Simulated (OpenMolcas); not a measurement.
**GaCl3 (gallium trichloride (monomer)): levels of theory compared**

Aim: a comparison of 6 runs (HF/STO-3G, HF/aug-cc-pVDZ, B3LYP/6-31G*, M06-2X/aug-cc-pVDZ, PBE0/aug-cc-pVDZ, MP2/aug-cc-pVDZ) of GaCl3 (gallium trichloride (monomer)). 

The results are computed with OpenMolcas 26.06.

1 further run of the same task is left out (set aside as unsound or not needed).

**What is known from experiment.**

**Q: Which species do the values describe?**
A: They describe the GaCl$_3$ monomer in the gas, a planar molecule of $D_{3h}$ symmetry [2]. The vapour can also hold the chlorine-bridged dimer Ga$_2$Cl$_6$, whose bond lengths and frequencies are different and should not be compared with these.

**Q: How long is the Ga–Cl bond?**
A: Gas electron diffraction gives $2.110$ Å, a compiled value [2]. Vibrational averaging makes a diffraction distance of this kind slightly longer than the equilibrium bond length, and the more so in a hot vapour, so a calculated equilibrium length should come out somewhat shorter.

**Q: What are the vibrational frequencies?**
A: Compiled values for the gaseous monomer are $382\ \mathrm{cm^{-1}}$ for $\nu_1$ ($A_1'$), $145\ \mathrm{cm^{-1}}$ for $\nu_2$ ($A_2''$), $450\ \mathrm{cm^{-1}}$ for $\nu_3$ ($E'$) and $128\ \mathrm{cm^{-1}}$ for $\nu_4$ ($E'$) [3]. All four are old values, and that for $\nu_3$ appears to be rounded, so it is the loosest guide of the set. They are observed frequencies, not harmonic ones.

**Q: What does photoelectron spectroscopy show?**
A: Six bands are listed for the gas, with positions that are vertical ionisation energies. Four are assigned to chlorine $\pi$ orbitals, at $11.96$, $12.30$, $12.44$ and $13.20$ eV, and two to $\sigma$ bonding orbitals, at $13.96$ and $16.44$ eV [1]. The second and third bands lie only $0.14$ eV apart, so their order is a delicate matter for a calculation.

**Q: How closely should a calculation match these numbers?**
A: As compiled values, they suit a check of the general structure, the order of the modes and the pattern of ionisation energies, rather than a fine test of method.

Sources

[1] a printed reference work, on photoelectron spectra of gaseous metal halides and oxides
[2] a printed reference work, on gas-phase structures of small inorganic molecules
[3] a printed reference work, on vibrational frequencies of planar XY3 molecules and ions

This is context; the session makes no direct comparison.

## Step 1: The structure to begin with

GaCl3 has 4 atoms, charge 0, and is taken as a singlet. As SMILES, `[Cl][Ga]([Cl])[Cl]`. The coordinates come from a PBE0-D4/def2-TZVP relaxation.

Bond lengths: Cl1–Ga2 2.112 Å, Ga2–Cl3 2.112 Å, Ga2–Cl4 2.112 Å. Angles: Cl1–Ga2–Cl3 120.0°, Cl1–Ga2–Cl4 120.0°, Cl3–Ga2–Cl4 120.0°.

## Step 2: Energy and gradient at HF/STO-3G (run 1)

File geom.xyz:

```xyz
4

Cl     0.866700     0.371400     1.887500
Ga     0.013800    -0.015100    -0.005100
Cl    -0.090300    -1.995000    -0.731600
Cl    -0.734700     1.578300    -1.171100
```

File test.inp:

```
>>> EXPORT MOLCAS_PRINT=2

&GATEWAY
  BasLib=$CurrDir
  Coord=geom.xyz
  Basis=STO-3G
  Group=NoSym

&SEWARD

&SCF
  Thresholds=1e-10 1e-07 1e-07 1e-05
  PrOrbitals=1 1

&ALASKA
```

The basis set STO-3G is read from a file made from the Basis Set Exchange's data (not shown).

Launch:

```
$ export MOLCAS_MEM=1860
$ pymolcas test.inp > test.log
```

The log of the run:

```text
--- Start Module: gateway ---
[...]
--- Stop Module: gateway /rc=_RC_ALL_IS_WELL_ ---
[...]
      Basis functions           45
[...]
--- Start Module: scf ---
[...]
       Convergence after  12 Iterations
[...]
::    Total SCF energy                              -3264.8278714912
[...]
      Total spin, S                                     0.0000000000
[...]
      Total electronic charge=   82.000000
      Total            charge=   -0.000000
[...]
      Dipole Moment (debye):
      Origin of the operator (angstrom)=    0.0139   -0.0151   -0.0051
                   X= -5.6269E-04               Y= -4.5159E-06               Z= -2.3958E-04           Total=  6.1159E-04
      Quadrupole Moment (debye*angstrom):
[...]
--- Stop Module: scf /rc=_RC_ALL_IS_WELL_ ---
--- Start Module: alaska ---
[...]
 *              Molecular gradients               *
 **************************************************
  Irreducible representation: a
 ------------------------------------------------------------------------------------------
                              X                       Y                       Z
 ------------------------------------------------------------------------------------------
  CL1               1.14111477044325E-02    5.16896444637815E-03    2.53173808673992E-02
  GA2              -7.08622916047435E-06   -4.17257441108520E-06    1.97621988037812E-06
  CL3              -1.39004502710804E-03   -2.64870130747283E-02   -9.71723122998824E-03
  CL4              -1.00140164481388E-02    2.13222212029009E-02   -1.56021258572814E-02
 ------------------------------------------------------------------------------------------
--- Stop Module: alaska /rc=_RC_ALL_IS_WELL_ ---
[...]
```

Run time: 3 s. Hardware: 1 thread of Arm Neoverse V1, shared host; peak memory 0.38 GiB.

## Step 3: Energy and forces at HF/aug-cc-pVDZ (run 2)

File test.input:

```
* Cl3Ga Hartree-Fock
>>> EXPORT MOLCAS_PRINT=2

&GATEWAY
 BASLIB = $CurrDir
 COORD
 4
 angstrom
 Cl       0.866700       0.371400       1.887500
 Ga       0.013800      -0.015100      -0.005100
 Cl      -0.090300      -1.995000      -0.731600
 Cl      -0.734700       1.578300      -1.171100
 BASIS = aug-cc-pVDZ
 GROUP = NoSym

&SEWARD

&SCF
 THRESHOLDS = 1e-10 1e-07 1e-07 1e-05
 PRORBITALS = 1 1

&ALASKA
```

The basis set aug-cc-pVDZ is read from a file made from the Basis Set Exchange's data (not shown).

Launch:

```
$ export MOLCAS_MEM=1860
$ pymolcas test.input > test.log
```

The log of the run:

```text
--- Start Module: gateway ---
[...]
--- Stop Module: gateway /rc=_RC_ALL_IS_WELL_ ---
[...]
      Basis functions          117
[...]
--- Start Module: scf ---
[...]
       Convergence after  13 Iterations
[...]
::    Total SCF energy                              -3301.9183208553
[...]
      Total spin, S                                     0.0000000000
[...]
      Total electronic charge=   82.000000
      Total            charge=   -0.000000
[...]
      Dipole Moment (debye):
      Origin of the operator (angstrom)=    0.0139   -0.0151   -0.0051
                   X= -4.9589E-04               Y= -5.1270E-05               Z= -2.7249E-04           Total=  5.6814E-04
      Quadrupole Moment (debye*angstrom):
[...]
--- Stop Module: scf /rc=_RC_ALL_IS_WELL_ ---
[...]
--- Start Module: alaska ---
[...]
 *              Molecular gradients               *
 **************************************************
  Irreducible representation: a
 ------------------------------------------------------------------------------------------
                              X                       Y                       Z
 ------------------------------------------------------------------------------------------
  CL1              -3.42256194928581E-03   -1.55364945973524E-03   -7.59972898065087E-03
  GA2              -6.37344850498364E-06   -7.15415825158251E-06   -4.41773383570427E-06
  CL3               4.21976023980086E-04    7.95525829466470E-03    2.92255106185024E-03
  CL4               3.00695937387019E-03   -6.39445467680844E-03    4.68159565259185E-03
 ------------------------------------------------------------------------------------------
--- Stop Module: alaska /rc=_RC_ALL_IS_WELL_ ---
[...]
```

Wall time 27 s (1 thread of Arm Neoverse V1, shared host); peak memory 0.72 GiB.

## Step 4: Energy and gradient at B3LYP/6-31G(d) (Cartesian functions) (run 3)

File coord.xyz:

```xyz
4

Cl     0.866700     0.371400     1.887500
Ga     0.013800    -0.015100    -0.005100
Cl    -0.090300    -1.995000    -0.731600
Cl    -0.734700     1.578300    -1.171100
```

File run.inp:

```
&gateway
baslib = $CurrDir
coord = coord.xyz
basis = 6-31Gs
group = NoSym
&seward
gridinput
Grid=UltraFine
End of Grid
&scf
ksdft = B3LYP
thresholds = 1e-10 1e-07 1e-07 1e-05
prorbitals = 1 2
&alaska
```

The basis set 6-31G* is read from a file made from the Basis Set Exchange's data (not shown).

Launch:

```
$ export MOLCAS_MEM=1860
$ pymolcas run.inp > run.log
```

The log of the run:

```text
--- Start Module: gateway ---
[...]
--- Stop Module: gateway /rc=_RC_ALL_IS_WELL_ ---
[...]
      Basis functions           92
[...]
--- Start Module: scf ---
[...]
       Convergence after  12 Iterations
[...]
::    Total KS-DFT energy                           -3305.3794540584
[...]
      Total spin, S                                     0.0000000000
[...]
      Total electronic charge=   82.000000
      Total            charge=   -0.000000
[...]
      Dipole Moment (debye):
      Origin of the operator (angstrom)=    0.0139   -0.0151   -0.0051
                   X= -4.0497E-04               Y= -4.8496E-05               Z= -2.5049E-04           Total=  4.7864E-04
      Quadrupole Moment (debye*angstrom):
[...]
--- Stop Module: scf /rc=_RC_ALL_IS_WELL_ ---
[...]
--- Start Module: alaska ---
[...]
 *              Molecular gradients               *
 **************************************************
  Irreducible representation: a
 ------------------------------------------------------------------------------------------
                              X                       Y                       Z
 ------------------------------------------------------------------------------------------
  CL1              -3.64640955924145E-03   -1.65381403230747E-03   -8.09515391929949E-03
  GA2              -4.65485655540363E-06   -4.12665702227808E-06   -3.07781692521344E-06
  CL3               4.48354019042974E-04    8.46905802532660E-03    3.11071601554502E-03
  CL4               3.20271039683462E-03   -6.81111733590711E-03    4.98751572031253E-03
 ------------------------------------------------------------------------------------------
--- Stop Module: alaska /rc=_RC_ALL_IS_WELL_ ---
[...]
```

It took 25 s on 1 thread of Arm Neoverse V1, shared host; peak memory 0.51 GiB.

Runs 4 to 5 aren't shown in full; the table further down has their settings and results.

## Step 5: A single-point energy at MP2/aug-cc-pVDZ (run 6)

File job.input:

```
&GATEWAY
  BasLib = $CurrDir
  Coord
  4
  angstrom
  Cl       0.866700       0.371400       1.887500
  Ga       0.013800      -0.015100      -0.005100
  Cl      -0.090300      -1.995000      -0.731600
  Cl      -0.734700       1.578300      -1.171100
  Basis = aug-cc-pVDZ
  Group = NoSym

&SEWARD

&SCF
  Thresholds = 1e-10 1e-07 1e-07 1e-05
  PrOrbitals = 1 1

&MBPT2
  Frozen = 24
```

The basis set aug-cc-pVDZ is read from a file made from the Basis Set Exchange's data (not shown).

Launch:

```
$ export MOLCAS_MEM=1860
$ pymolcas job.input > job.log
```

The log of the run:

```text
--- Start Module: gateway ---
[...]
--- Stop Module: gateway /rc=_RC_ALL_IS_WELL_ ---
[...]
      Basis functions          117
[...]
--- Start Module: scf ---
[...]
       Convergence after  13 Iterations
[...]
::    Total SCF energy                              -3301.9183208553
[...]
      Total spin, S                                     0.0000000000
[...]
      Total electronic charge=   82.000000
      Total            charge=   -0.000000
[...]
      Dipole Moment (debye):
      Origin of the operator (angstrom)=    0.0139   -0.0151   -0.0051
                   X= -4.9589E-04               Y= -5.1270E-05               Z= -2.7249E-04           Total=  5.6814E-04
      Quadrupole Moment (debye*angstrom):
[...]
--- Stop Module: scf /rc=_RC_ALL_IS_WELL_ ---
[...]
--- Start Module: mbpt2 ---
[...]
WARNING!
Default frozen orbitals as non valence orbitals is overwritten by user input.
Default values:  29
[...]
       Reference weight ( Cref**2 )         =        0.82491
::    Total MBPT2 energy                            -3302.4309028280
[...]
      Total MBPT2 calculations                           0.78      0.98
--- Stop Module: mbpt2 /rc=_RC_ALL_IS_WELL_ ---
[...]
```

Run time: 18 s. Hardware: 1 thread of Arm Neoverse V1, shared host; peak memory 0.72 GiB.

## Step 6: Overview of the runs

```csv
run,level,Cartesian functions,integration grid,energy (Eh),dipole moment (D) of the reference,HOMO energy (eV),LUMO energy (eV),wall time
1,HF/STO-3G,no,–,-3264.827871,0.00,-10.53,3.27,3 s
2,HF/aug-cc-pVDZ,no,–,-3301.918321,0.00,-12.84,0.61,27 s
3,B3LYP/6-31G* (Cartesian functions),yes,UltraFine,-3305.379454,0.00,-9.12,-2.41,25 s
4,M06-2X/aug-cc-pVDZ,no,UltraFine,-3305.562923,0.00,-10.80,-1.35,62 s
5,PBE0/aug-cc-pVDZ,no,UltraFine,-3304.904459,0.00,-9.50,-2.18,48 s
6,MP2/aug-cc-pVDZ,no,–,-3302.430903,0.00,-12.84,0.61,18 s
```

## Step 7: Results

```
                                           quantity           value
                                run 6: total energy  -3302.43090 Eh
          run 6: dipole moment (mean-field density)          0.00 D
         run 6: HOMO energy (Hartree–Fock orbitals)       -12.84 eV
         run 6: LUMO energy (Hartree–Fock orbitals)         0.61 eV
       run 6: HOMO–LUMO gap (Hartree–Fock orbitals)        13.45 eV
run 6: correlation energy (24 core orbitals frozen)      -512.6 mEh
```

**Reading.** Over runs 1, 2, 3, 4, 5 the HOMO–LUMO gap runs from 6.71 eV (B3LYP/6-31G*) to 13.80 eV (HF/STO-3G). The two ends differ in method and basis. Totals of different functionals can't be ranked against each other. In run 1 the basis is minimal, so the values are rough. All runs together took 3.1 min, the longest 62 s.
